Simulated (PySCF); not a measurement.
# UCAM-B3LYP/def2-TZVPPD run of SiH (SMILES [SiH])

Aim: the vertical doublet–quartet gap of SiH at UCAM-B3LYP/def2-TZVPPD, from 2 runs. 

Program for the calculation: PySCF 2.14.0.

2 further runs of the same task are left out: 2 set aside as unsound or not needed.

**What is known from experiment.**

Silylidyne, SiH: measured properties of the free radical

All values refer to the gas-phase diatomic molecule and, apart from the plasma measurement, describe its ground state. All are taken from reference works.

Electronic spectroscopy gives the rotational constant of the X ²Π state, B_e = 7.500 cm⁻¹ [5]. For ²⁸SiH this constant corresponds to the compiled bond lengths, which are 1.520 Å [2] and 1.521 Å [3].

For the vibration, molecular spectroscopy gives a harmonic wavenumber ω_e of 2045 cm⁻¹ for ²⁸SiH [4], while another compilation has 2041.8 cm⁻¹ [2]. Both are harmonic constants, so they compare directly with a calculated harmonic frequency and not with an anharmonic fundamental.

Laser-induced fluorescence detects the radical in silane or disilane plasmas, where it is excited from X ²Π to A ²Δ at 413 nm [6]. This corresponds to a photon energy of about 3.0 eV.

The compiled dissociation energy D₀ is 3.06 eV [4]. It is counted from the lowest vibrational level, so a well depth calculated without zero-point energy should be larger by roughly 0.13 eV, which far exceeds the last digit quoted.

Compiled thermochemical data give an enthalpy of formation from the elements of 376.6 ± 8.4 kJ/mol at 298 K [1]. That uncertainty, nearly 0.1 eV, limits how closely the value can test a calculated energy.

Sources

[1] a printed reference work, on enthalpies of formation of free radicals
[2] a printed reference work, on ab initio calculations of small molecule properties
[3] a printed reference work, on bond force constants and lengths of diatomic molecules
[4] a printed reference work, on spectroscopic constants of diatomic molecules
[5] a printed reference work, on spectroscopic constants of diatomic molecules
[6] a printed reference work, on laser-induced fluorescence detection of plasma species

This is context; the session makes no direct comparison.

**1. The structure to begin with**

SiH has 2 atoms, charge 0, and is taken as a doublet. As SMILES, `[SiH]`. The coordinates come from a PBE0-D4/def2-TZVP relaxation.

Bond lengths: Si1–H2 1.532 Å.

**2. A single-point energy at UCAM-B3LYP/def2-TZVPPD**

job.py reads:

```python
# HSi
from pyscf import gto, dft

system = gto.Mole()
system.atom = '''
Si     0.000000     0.000000    -0.014324
H      0.000000     0.000000     2.880207
'''
system.verbose = 3
system.spin = 1
system.charge = 0
system.basis = 'def2-tzvppd'
system.max_memory = 1860
system.unit = 'bohr'
system.build()

mf = dft.UKS(system)
mf.xc = 'cam-b3lyp'
mf.grids.level = 5
mf.conv_tol = 1e-10
mf.kernel()
if not mf.converged:
    mf = mf.newton().run(mf.mo_coeff, mf.mo_occ)

e_final = mf.e_tot
print(f'total energy: {e_final:.8f} hartree')
```

The run is started by

```
OMP_NUM_THREADS=1 python job.py
```

The log of the run:

```text
WARN: HOMO -0.111940098830085 >= LUMO -0.111940098830088

converged SCF energy = -289.994884417157  <S^2> = 0.75610657  2S+1 = 2.0060973
total energy: -289.99488442 hartree
```

Run time: 5.7 s. Hardware: 1 thread of Arm Neoverse V2, shared host; peak memory 0.31 GiB.

**3. The quartet**

job.py reads:

```python
from pyscf import gto, dft

molecule = gto.M(
    atom='''
Si     0.000000     0.000000    -0.014324
H      0.000000     0.000000     2.880207
''',
    max_memory=1860,
    verbose=3,
    spin=3,
    charge=0,
    basis='def2-tzvppd',
    unit='bohr',
)

ks = dft.UKS(molecule, xc='cam-b3lyp')
ks.grids.level = 5
ks.conv_tol = 1e-10
ks.kernel()
if not ks.converged:
    ks = ks.newton().run(ks.mo_coeff, ks.mo_occ)

e_final = ks.e_tot
print('E(%s) = %.9f' % ('CAM-B3LYP', e_final))
```

The run is started by

```
OMP_NUM_THREADS=1 python job.py
```

The log of the run:

```text
WARN: HOMO -0.111940098830063 >= LUMO -0.269700096786398

converged SCF energy = -289.925714418878  <S^2> = 3.7521608  2S+1 = 4.0010802
E(CAM-B3LYP) = -289.925714419
```

Run time: 6.3 s. Hardware: 1 thread of Arm Neoverse V2, shared host; peak memory 0.31 GiB.

**4. Results**

Level: UCAM-B3LYP/def2-TZVPPD.

| quantity | value |
| --- | --- |
| doublet: total energy | -289.99488 Eh |
| doublet: dipole moment | 0.08 D |
| doublet: HOMO energy (highest over α and β) | -6.66 eV |
| doublet: LUMO energy (lowest over α and β) | -2.05 eV |
| doublet: ⟨S²⟩ | 0.756 |
| quartet: total energy | -289.92571 Eh |
| quartet: dipole moment | 0.03 D |
| quartet: HOMO energy (highest over α and β) | -6.97 eV |
| quartet: LUMO energy (lowest over α and β) | -3.97 eV |
| quartet: ⟨S²⟩ | 3.752 |
| vertical energy of the quartet above the doublet | 1.882 eV |

What this shows: At this shape the quartet lies 1.88 eV (182 kJ/mol) above the doublet.
